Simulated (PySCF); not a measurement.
# HF/STO-3G run of PF3 (phosphorus trifluoride)

What is the energy change on altering one bond length of PF3 (phosphorus trifluoride) at HF/STO-3G? Input form: a Python script.

The calculation is run with PySCF 2.14.0.

3 further runs of the same task are left out: 3 set aside as unsound or not needed. Runs told in other sessions of the task aren't counted.

**Experimental background.**

These values describe the free PF₃ molecule in the gas phase, a pyramidal symmetric top, and all come from reference works. The rotational constant for the axes perpendicular to the symmetry axis (A = B) is 7819.9 MHz, compiled from rotational spectroscopy [5]. Another compilation gives 0.260847 cm⁻¹ [4], which on conversion agrees to about 0.1 MHz.

All four fundamentals appear in two compilations each. The symmetric stretch ν₁ (A₁) is put at 893.2 cm⁻¹ [2] and 892 cm⁻¹ [3], and the symmetric bend ν₂ (A₁) at 486.5 cm⁻¹ [2] and 487 cm⁻¹ [3]. The degenerate stretch ν₃ (E) is put at 858.4 cm⁻¹ [2] and 860 cm⁻¹ [1], and the degenerate bend ν₄ (E) at 345.6 cm⁻¹ [2] and 344 cm⁻¹ [1]. Within each pair the difference is below 2 cm⁻¹. Because these are observed fundamentals, harmonic wavenumbers calculated for the static molecule should lie higher, by roughly 10 cm⁻¹ for the stretches.

The dipole moment is given as 1.03 D [9] and 1.0 D [7]. For the geometry, one work gives a P–F length of 157 pm and an F–P–F angle of 97.7° [6]. Another gives a length of 1.56 Å, from gas electron diffraction or microwave work [8].

The first ionisation energy is 12.30 eV [13]. This matches the vertical energy usually reported for PF₃; the adiabatic energy is lower. The electron affinity is given as −1 eV [13], the negative sign meaning that the anion lies above the neutral molecule and a free electron.

The enthalpy of formation is less settled. The standard value for the gas is given as −958.4 kJ/mol [10], whereas other compilations have about −919 kJ/mol. A value of −944.8 kJ/mol, derived from the reaction of CaF₂ with PCl₃ [12], is 13.6 kJ/mol less negative than the first. An older value for the ideal gas, formed from the elements at 0 K, is −224.0 ± 0.9 kcal/mol [11]. Any comparison must use the same reference form of phosphorus, since red phosphorus lies below white by roughly 18 kJ/mol per mole of atoms.

Three geometric values are doubtful. A P–F length of 1.54 Å [7] is an old value and is short against the usual 1.57 Å. The accompanying F–P–F angle of 104° [7] is also old and is clearly too wide, the usual angle being about 97.8°. An angle of 96.9°, from gas electron diffraction or microwave work [8], is much closer but still slightly low, and later gas-phase work favours the larger angle.

Sources

[1] a printed reference work, on vibrational frequencies and rotational constants of small molecules
[2] a printed reference work, on vibrational frequencies of pyramidal inorganic molecules and ions
[3] a printed reference work, on rotational constants, vibrational frequencies and rotation barriers of molecules
[4] a printed reference work, on rotational constants and geometries of four-atomic molecules
[5] a printed reference work, on rotational energy levels of symmetric rotor molecules
[6] a printed reference work, on bonding and geometry of period 3 fluorides
[7] a printed reference work, on dipole moments and bond data of small molecules
[8] a printed reference work, on shapes of AB3 molecules and bond angles
[9] a printed reference work, on dielectric and dipole properties of inorganic substances
[10] a printed reference work, on standard thermodynamic properties of inorganic substances
[11] a printed reference work, on enthalpies of formation of small gas molecules
[12] a printed reference work, on thermochemistry and electrode potentials of phosphorus compounds
[13] a printed reference work, on absolute electronegativity and hardness of atoms and ligands

The runs below aren't set against these values.

## Step 1: The system as given

PF3: 4 atoms, total charge 0, spin state singlet. As SMILES, `FP(F)F`. The shape is that of a PBE0-D4/def2-TZVP optimisation.

Bond lengths: F1–P2 1.572 Å, P2–F3 1.572 Å, P2–F4 1.572 Å. Angles: F1–P2–F3 97.6°, F1–P2–F4 97.6°, F3–P2–F4 97.6°.

## Step 2: The energy at HF/STO-3G

File calc.py:

```python
# FP(F)F
from pyscf import gto, scf

mol = gto.Mole()
mol.atom = [
    ('F', (0.834400, -0.663200, 0.874500)),
    ('P', (-0.297500, 0.314600, 0.392300)),
    ('F', (-1.061900, -0.696500, -0.536900)),
    ('F', (0.525000, 1.045200, -0.730000)),
]
mol.max_memory = 1860
mol.basis = 'sto-3g'
mol.charge = 0
mol.verbose = 4
mol.build()

mf = scf.RHF(mol)
mf.conv_tol = 1e-10
mf.kernel()
if not mf.converged:
    mf = mf.newton().run(mf.mo_coeff, mf.mo_occ)

e_final = mf.e_tot
print(f'total energy: {e_final:.8f} hartree')
```

On the command line:

```sh
OMP_NUM_THREADS=1 python calc.py
```

Log:

```text
PySCF version 2.14.0

[INPUT] num. atoms = 4
[INPUT] num. electrons = 42
[INPUT] charge = 0
[INPUT] spin (= nelec alpha-beta = 2S) = 0
[INPUT] symmetry False subgroup None
[INPUT] Mole.unit = angstrom
[INPUT] Symbol           X                Y                Z      unit          X                Y                Z       unit  Magmom
[INPUT]  1 F      0.834400000000  -0.663200000000   0.874500000000 AA    1.576787478337  -1.253266365812   1.652565495932 Bohr   0.0
[INPUT]  2 P     -0.297500000000   0.314600000000   0.392300000000 AA   -0.562193522058   0.594507838788   0.741339558667 Bohr   0.0
[INPUT]  3 F     -1.061900000000  -0.696500000000  -0.536900000000 AA   -2.006700171676  -1.316194245760  -1.014593956279 Bohr   0.0
[INPUT]  4 F      0.525000000000   1.045200000000  -0.730000000000 AA    0.992106215397   1.975141745395  -1.379500070932 Bohr   0.0

nuclear repulsion = 190.762092590798
number of shells = 14
number of NR pGTOs = 72
number of NR cGTOs = 24
basis = sto-3g
ecp = {}

******** <class 'pyscf.scf.hf.RHF'> ********
method = RHF
initial guess = minao
damping factor = 0
level_shift factor = 0
DIIS = <class 'pyscf.scf.diis.CDIIS'>
diis_start_cycle = 1
diis_space = 8
diis_damp = 0
SCF conv_tol = 1e-10
SCF conv_tol_grad = None
SCF max_cycles = 50
direct_scf = True
direct_scf_tol = 1e-13
Set gradient conv threshold to 1e-05
Initial guess from minao.
init E= -631.188475961265
  HOMO = -0.327684985507224  LUMO = 0.213311841552378  gap/eV = 14.72127
cycle= 1 E= -630.898933227664  delta_E= 0.29  |g|= 0.487  |ddm|= 2.68
  HOMO = -0.309634063852339  LUMO = 0.381148458369123  gap/eV = 18.79715
cycle= 2 E= -631.014726770064  delta_E= -0.116  |g|= 0.0987  |ddm|= 0.995
  HOMO = -0.307512093317005  LUMO = 0.428403950529152  gap/eV = 20.02530
cycle= 3 E= -631.019667316191  delta_E= -0.00494  |g|= 0.0332  |ddm|= 0.172
  HOMO = -0.306916147046114  LUMO = 0.435604127594772  gap/eV = 20.20501
cycle= 4 E= -631.020704185014  delta_E= -0.00104  |g|= 0.00341  |ddm|= 0.127
  HOMO = -0.30629977430232  LUMO = 0.435382393083563  gap/eV = 20.18220
cycle= 5 E= -631.020713810079  delta_E= -9.63e-06  |g|= 0.000422  |ddm|= 0.0113
  HOMO = -0.306387887106426  LUMO = 0.435445068602285  gap/eV = 20.18630
cycle= 6 E= -631.020713931117  delta_E= -1.21e-07  |g|= 6.14e-05  |ddm|= 0.00112
  HOMO = -0.30635849045247  LUMO = 0.435433505638791  gap/eV = 20.18519
cycle= 7 E= -631.020713933962  delta_E= -2.85e-09  |g|= 8.31e-06  |ddm|= 0.000205
  HOMO = -0.306360670372978  LUMO = 0.43543692530233  gap/eV = 20.18534
cycle= 8 E= -631.020713934011  delta_E= -4.84e-11  |g|= 1.85e-06  |ddm|= 2.22e-05
  HOMO = -0.306360400002409  LUMO = 0.435436880554327  gap/eV = 20.18533
Extra cycle  E= -631.020713934013  delta_E= -2.5e-12  |g|= 8.65e-07  |ddm|= 3.85e-06
converged SCF energy = -631.020713934013
total energy: -631.02071393 hartree
```

Wall time 0.5 s (1 thread of Arm Neoverse V2, shared host); peak memory 0.1 GiB.

## Step 3: The distorted shape, same level

File input.py:

```python
from pyscf import gto, scf

mol = gto.Mole()
mol.atom = '''
F    0.423128  -1.028519   1.435680
P   -0.708772  -0.050719   0.953480
F   -1.473172  -1.061819   0.024280
F    0.525000   1.045200  -0.730000
'''
mol.max_memory = 1860
mol.charge = 0
mol.verbose = 3
mol.basis = 'sto-3g'
mol.build()

mf = scf.RHF(mol)
mf.conv_tol = 1e-10
mf.kernel()
if not mf.converged:
    mf = mf.newton().run(mf.mo_coeff, mf.mo_occ)

e_tot = mf.e_tot
print('E = %.10f Eh' % e_tot)
```

On the command line:

```sh
OMP_NUM_THREADS=1 python input.py
```

Log:

```text
converged SCF energy = -630.853559154723
E = -630.8535591547 Eh
```

Wall time 0.52 s (1 thread of Arm Neoverse V2, shared host); peak memory 0.1 GiB.

## Step 4: What came out

At HF/STO-3G:

```
                                                         quantity          value
                                        first shape: total energy  -631.02071 Eh
                                       first shape: dipole moment         1.26 D
                                         first shape: HOMO energy       -8.34 eV
                                         first shape: LUMO energy       11.85 eV
                                       first shape: HOMO–LUMO gap       20.19 eV
                                    distorted shape: total energy  -630.85356 Eh
                                   distorted shape: dipole moment         2.16 D
                                     distorted shape: HOMO energy       -6.43 eV
                                     distorted shape: LUMO energy        4.50 eV
                                   distorted shape: HOMO–LUMO gap       10.93 eV
energy change with the P2–F4 bond stretched from 1.572 to 2.357 Å       4.549 eV
```

In words: With the P2–F4 bond stretched from 1.572 to 2.357 Å the energy rises by 4.55 eV (439 kJ/mol). The first shape isn't relaxed at this level, so the change isn't measured from a minimum. The minimal basis adds a large error of its own. Mulliken charges (distorted shape) run from -0.28 on F1 to +0.79 on P2.
